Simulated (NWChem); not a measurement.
**PH (SMILES [PH]): UHF/cc-pVTZ**

What is the vertical ionisation energy of PH at UHF/cc-pVTZ? 

Program for the calculation: NWChem 7.3.0.

19 further runs of the same task are left out: 19 set aside as unsound or not needed. Runs told in other sessions of the task aren't counted.

**Experimental background.**

The values here are for the free PH radical in the gas phase and its deuterated form PD, all taken from reference works. For the X ³Σ⁻ ground state, an equilibrium P–H bond length of 1.422 Å is tabulated [2]. Rotational analysis of the emission bands of ³¹P²H gives r₀ = 1.429 Å in the same state and 1.461 Å in the excited A ³Π state [3], so the bond lengthens by 0.032 Å on excitation. The r₀ values are effective lengths for the lowest vibrational level and include zero-point motion, which makes them longer than the equilibrium length by roughly 0.01 Å.

The rotational constants B₀, from the electronic emission spectrum, are 8.412 cm⁻¹ (X ³Σ⁻) and 8.025 cm⁻¹ (A ³Π) for ³¹P¹H, and 4.363 and 4.175 cm⁻¹ for the same two states of ³¹P²H [3]. Deuteration nearly halves B₀ because it almost doubles the reduced mass, while the drop from X to A in both isotopologues reflects the longer bond of the excited state. These constants also refer to the lowest vibrational level, and so lie slightly below the equilibrium constants.

The harmonic frequency ωₑ of the ground state is tabulated as 2380 cm⁻¹ [2], but this is an old value, and later measurements give about 2365 cm⁻¹. The electron affinity of the neutral radical is 1.03 eV [1].

Sources

[1] a printed reference work, on molecular dipole moments, polarizabilities and electron affinities
[2] a printed reference work, on ab initio calculations of small molecule properties
[3] a printed reference work, on spectroscopic constants of diatomic molecules

This is context; the session makes no direct comparison.

### 1 The system as given

The species is PH (2 atoms), meant as a triplet with charge 0. SMILES: `[PH]`. Geometry: relaxed at PBE0-D4/def2-TZVP.

Bond lengths: P1–H2 1.428 Å.

### 2 Energy and gradient at UHF/cc-pVTZ

nw.nw

```
start nw
title "HP gradient"
memory total 2200 mb

geometry units angstrom noautosym nocenter noautoz
P        0.000000       0.000000      -0.014610
H        0.000000       0.000000       1.413680
end

basis spherical bse
* library cc-pVTZ
end

scf
triplet
uhf
thresh 1e-08
maxiter 80
end

task scf gradient
```

Run with:

```bash
$ nwchem nw.nw > nw.out
```

Standard output:

```text
[...]
  functions       =    48
[...]
  wavefunction    = UHF
[...]
         Total SCF energy =   -341.297699698019
      One electron energy =   -483.180602500325
      Two electron energy =    136.325446868991
 Nuclear repulsion energy =      5.557455933316
                       Sz =      1.0000
                 Sz(Sz+1) =      2.0000
                      S^2 =      2.0270
[...]
                         UHF ENERGY GRADIENTS
    atom               coordinates                        gradient
                 x          y          z           x          y          z
   1 P       0.000000   0.000000  -0.027609    0.000000   0.000000  -0.005678
   2 H       0.000000   0.000000   2.671468   -0.000000  -0.000000   0.005678
[...]
```

Wall time 26 s (1 thread of Intel Xeon Platinum 8175M at 2.50GHz (Skylake/Cascade Lake), shared host); peak memory 0.1 GiB.

### 3 The doublet cation: the energy at UHF/cc-pVTZ

hp.nw

```
echo
start hp
title "HP energy"
memory 2200 mb
charge 1

geometry units angstroms noautosym nocenter noautoz
P     0.000000    0.000000   -0.014610
H     0.000000    0.000000    1.413680
end

basis spherical bse
P library cc-pVTZ
H library cc-pVTZ
end

scf
doublet
uhf
thresh 1e-08
maxiter 80
end

task scf energy
```

Run with:

```bash
$ nwchem hp.nw > hp.out
```

Standard output:

```text
[...]
  functions       =    48
[...]
  wavefunction    = UHF
[...]
         Total SCF energy =   -340.942717670563
      One electron energy =   -477.338563027087
      Two electron energy =    130.838389423208
 Nuclear repulsion energy =      5.557455933316
                       Sz =      0.5000
                 Sz(Sz+1) =      0.7500
                      S^2 =      0.7666
[...]
```

Run time: 21 s. Hardware: 1 thread of Intel Xeon Platinum 8175M at 2.50GHz (Skylake/Cascade Lake), shared host; peak memory 0.098 GiB.

### 4 Summary of results

Level: UHF/cc-pVTZ.

| quantity | value |
| --- | --- |
| triplet PH: total energy | -341.29770 Eh |
| triplet PH: dipole moment | 0.54 D |
| triplet PH: HOMO energy (highest over α and β) | -10.49 eV |
| triplet PH: LUMO energy (lowest over α and β) | 1.33 eV |
| triplet PH: ⟨S²⟩ | 2.027 |
| triplet PH: largest force on an atom | 0.292 eV/Å |
| doublet cation: total energy | -340.94272 Eh |
| doublet cation: HOMO energy (highest over α and β) | -19.27 eV |
| doublet cation: LUMO energy (lowest over α and β) | -8.90 eV |
| doublet cation: ⟨S²⟩ | 0.767 |
| vertical ionisation energy (to the doublet cation) | 9.660 eV |

In words: The vertical ionisation energy comes to 9.66 eV (932 kJ/mol). The largest force (triplet PH) is 0.29 eV/Å: the shape isn't a stationary point for this species at this level.
